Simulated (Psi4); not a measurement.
# NClO (nitrosyl chloride) at M06-L/cc-pCVQZ (density fitting, sweep point 7)

What is the vertical ionisation energy of NClO (nitrosyl chloride) at M06-L/cc-pCVQZ (density fitting, sweep point 7)? 

The results are computed with Psi4 1.11.

**What is known from experiment.**

Nitrosyl chloride is a bent triatomic molecule in which nitrogen is the central atom, bonded to oxygen and to chlorine. The properties below refer to the gas and are compiled values from reference works.

The Cl–N–O angle is 113.3° in the r0 structure, which is an effective geometry for the ground vibrational level [6]. The rotational constants of that level are A0 = 2.849 cm⁻¹, B0 = 0.191 cm⁻¹ and C0 = 0.179 cm⁻¹ [6]. Since B0 and C0 differ by only 0.012 cm⁻¹ while A0 is some fifteen times larger, the molecule is a near-prolate asymmetric top. Its total dipole moment is 1.9 D [5], and its first ionisation energy is 10.87 ± 0.01 eV [4].

The enthalpy of formation of the gas from the elements is 51.71 kJ/mol at 298.15 K [1]; a second work lists the standard value as 51.7 kJ/mol [3]. For the ideal gas at 0 K it is 12.83 ± 0.2 kcal/mol [2], or about 54 kJ/mol. The difference of about 2 kJ/mol between the two temperatures is in line with the heat contents involved, as the elements together take up slightly more heat on warming than the compound does. Zero-point motion makes the 0 K enthalpy higher, by roughly 0.7 kcal/mol, than the static energy difference between the molecule and its elements.

Sources

[1] a printed reference work, on standard thermodynamic data of inorganic substances
[2] a printed reference work, on enthalpies of formation of small gas molecules
[3] a printed reference work, on standard thermodynamic properties of inorganic substances
[4] a printed reference work, on gas-phase ionization energies and ion thermochemistry of chlorine compounds
[5] a printed reference work, on dielectric and surface properties of inorganic substances
[6] a printed reference work, on rotational constants and geometry of small molecules

This is context; the session makes no direct comparison.

### Step 1. Starting point

The species is NClO (3 atoms), meant as a singlet with charge 0. SMILES: `O=NCl`. Geometry: relaxed at PBE0-D4/def2-TZVP.

Bond lengths: O1–N2 1.127 Å, N2–Cl3 1.944 Å. Angles: O1–N2–Cl3 113.9°.

### Step 2. A single-point energy at M06-L/cc-pCVQZ (density fitting, sweep point 7)

Contents of input.dat:

```
memory 1600 MB

molecule mol {
  0 1
  O      1.88987730    -0.63935104     0.97109246
  N      0.09836024    -1.13298530    -0.06772778
  Cl    -1.98823755     1.77237413    -0.90336468
  units au
  symmetry c1
}

set {
  basis                cc-pCVQZ
  puream               true
  scf_type             df
  dft_radial_points    99
  dft_spherical_points 590
}

energy("m06-l")
print_variables()
```

Run with:

```sh
$ psi4 input.dat output.dat -n 1
```

output.dat, shortened:

```text
[...]
  Running in c1 symmetry.
[...]
  Nuclear repulsion =   86.249462504847045
[...]
  Multiplicity = 1
[...]
  Nalpha       = 16
  Nbeta        = 16
[...]
    Number of basis functions: 277
[...]
   @DF-RKS iter   1:  -590.12137745464656   -2.89192e-01   1.54393e-03 ADIIS/DIIS
[...]
   @DF-RKS iter   9:  -590.16669628204181   -6.03179e-08   2.21777e-07 DIIS
[...]
    Orbital Energies [Eh]
    ---------------------
    Doubly Occupied:
       1A   -101.173794     2A    -19.133174     3A    -14.390739
       4A     -9.397595     5A     -7.104743     6A     -7.098549
       7A     -7.096389     8A     -1.269232     9A     -0.796704
      10A     -0.670998    11A     -0.531273    12A     -0.530940
      13A     -0.497401    14A     -0.295588    15A     -0.284563
      16A     -0.273893
[...]
  @DF-RKS Final Energy:  -590.16669628204181
   => Energetics <=
    Nuclear Repulsion Energy =             86.2494625048470454
    One-Electron Energy =                -984.0157533482818053
    Two-Electron Energy =                 351.2446363139965797
    DFT Exchange-Correlation Energy =     -43.6450417526037313
    Empirical Dispersion Energy =           0.0000000000000000
    VV10 Nonlocal Energy =                  0.0000000000000000
    Total Energy =                       -590.1666962820418121
[...]
 Multipole Moments:
 ------------------------------------------------------------------------------------
     Multipole            Electronic (a.u.)      Nuclear  (a.u.)        Total (a.u.)
 ------------------------------------------------------------------------------------
 L = 1.  Multiply by 2.5417464519 to convert [e a0] to [Debye]
 Dipole X            :         -0.1600766            0.7519124            0.5918358
 Dipole Y            :          0.1183114           -0.5940577           -0.4757463
 Dipole Z            :          0.0000000           -0.0000000            0.0000000
 Magnitude           :                                                    0.7593445
[...]
```

It took 56 s on 1 thread of Intel Xeon at 2.70GHz, shared host; peak memory 1.4 GiB.

### Step 3. The doublet cation, same level

Contents of input.in:

```
memory 1600 mb

molecule m {
  1 2
  O      1.88987730    -0.63935104     0.97109246
  N      0.09836024    -1.13298530    -0.06772778
  Cl    -1.98823755     1.77237413    -0.90336468
  units au
  symmetry c1
}

set globals {
  basis cc-pCVQZ
  reference uks
  puream true
  scf_type df
  dft_radial_points 99
  dft_spherical_points 590
  maxiter 100
}

e = energy('m06-l')
```

Run with:

```sh
$ psi4 -n 1 input.in input.out
```

input.out, shortened:

```text
[...]
  Running in c1 symmetry.
[...]
  Nuclear repulsion =   86.249462504847045
[...]
  Multiplicity = 2
[...]
  Nalpha       = 16
  Nbeta        = 15
[...]
    Number of basis functions: 277
[...]
   @DF-UKS iter   1:  -589.72965458413546    1.02531e-01   1.16134e-03 ADIIS/DIIS
[...]
   @DF-UKS iter  12:  -589.75524532955899   -8.66974e-08   5.93588e-07 DIIS
[...]
   @S^2 Observed:                7.575870106E-01
[...]
    Orbital Energies [Eh]
    ---------------------
    Alpha Occupied:
       1A   -101.531751     2A    -19.465241     3A    -14.718911
       4A     -9.749383     5A     -7.467740     6A     -7.447546
       7A     -7.447024     8A     -1.580035     9A     -1.130897
      10A     -0.979522    11A     -0.846289    12A     -0.828323
      13A     -0.807964    14A     -0.613949    15A     -0.604192
      16A     -0.598359
    Alpha Virtual:
      17A     -0.468151    18A     -0.413598    19A     -0.075504
      20A     -0.002573    21A      0.004721    22A      0.021205
      23A      0.025710    24A      0.025812    25A      0.028207
[...]
  @DF-UKS Final Energy:  -589.75524532955899
   => Energetics <=
    Nuclear Repulsion Energy =             86.2494625048470454
    One-Electron Energy =                -973.6800484442574088
    Two-Electron Energy =                 340.9418603157646430
    DFT Exchange-Correlation Energy =     -43.2665197059132609
    Empirical Dispersion Energy =           0.0000000000000000
    VV10 Nonlocal Energy =                  0.0000000000000000
    Total Energy =                       -589.7552453295589885
[...]
 Multipole Moments:
 ------------------------------------------------------------------------------------
     Multipole            Electronic (a.u.)      Nuclear  (a.u.)        Total (a.u.)
 ------------------------------------------------------------------------------------
 L = 1.  Multiply by 2.5417464519 to convert [e a0] to [Debye]
 Dipole X            :         -0.3699539            0.7519124            0.3819585
 Dipole Y            :          0.2652154           -0.5940577           -0.3288423
 Dipole Z            :          0.0000000           -0.0000000            0.0000000
 Magnitude           :                                                    0.5040135
[...]
```

It took 96 s on 1 thread of Intel Xeon at 2.70GHz, shared host; peak memory 1.4 GiB.

### Step 4. Results

At M06-L/cc-pCVQZ (density fitting, sweep point 7):

| quantity | value |
| --- | --- |
| singlet NClO: total energy | -590.16670 Eh |
| singlet NClO: dipole moment | 1.93 D |
| singlet NClO: HOMO energy | -7.45 eV |
| singlet NClO: LUMO energy | -4.55 eV |
| singlet NClO: HOMO–LUMO gap | 2.90 eV |
| doublet cation: total energy | -589.75525 Eh |
| doublet cation: HOMO energy (highest over α and β) | -15.70 eV |
| doublet cation: LUMO energy (lowest over α and β) | -14.91 eV |
| doublet cation: ⟨S²⟩ | 0.758 |
| vertical ionisation energy (to the doublet cation) | 11.196 eV |

In words: Removing an electron at fixed nuclei costs 11.20 eV (258 kcal/mol). −ε(HOMO) before ionisation, 7.45 eV, is 3.74 eV below this ionisation energy.
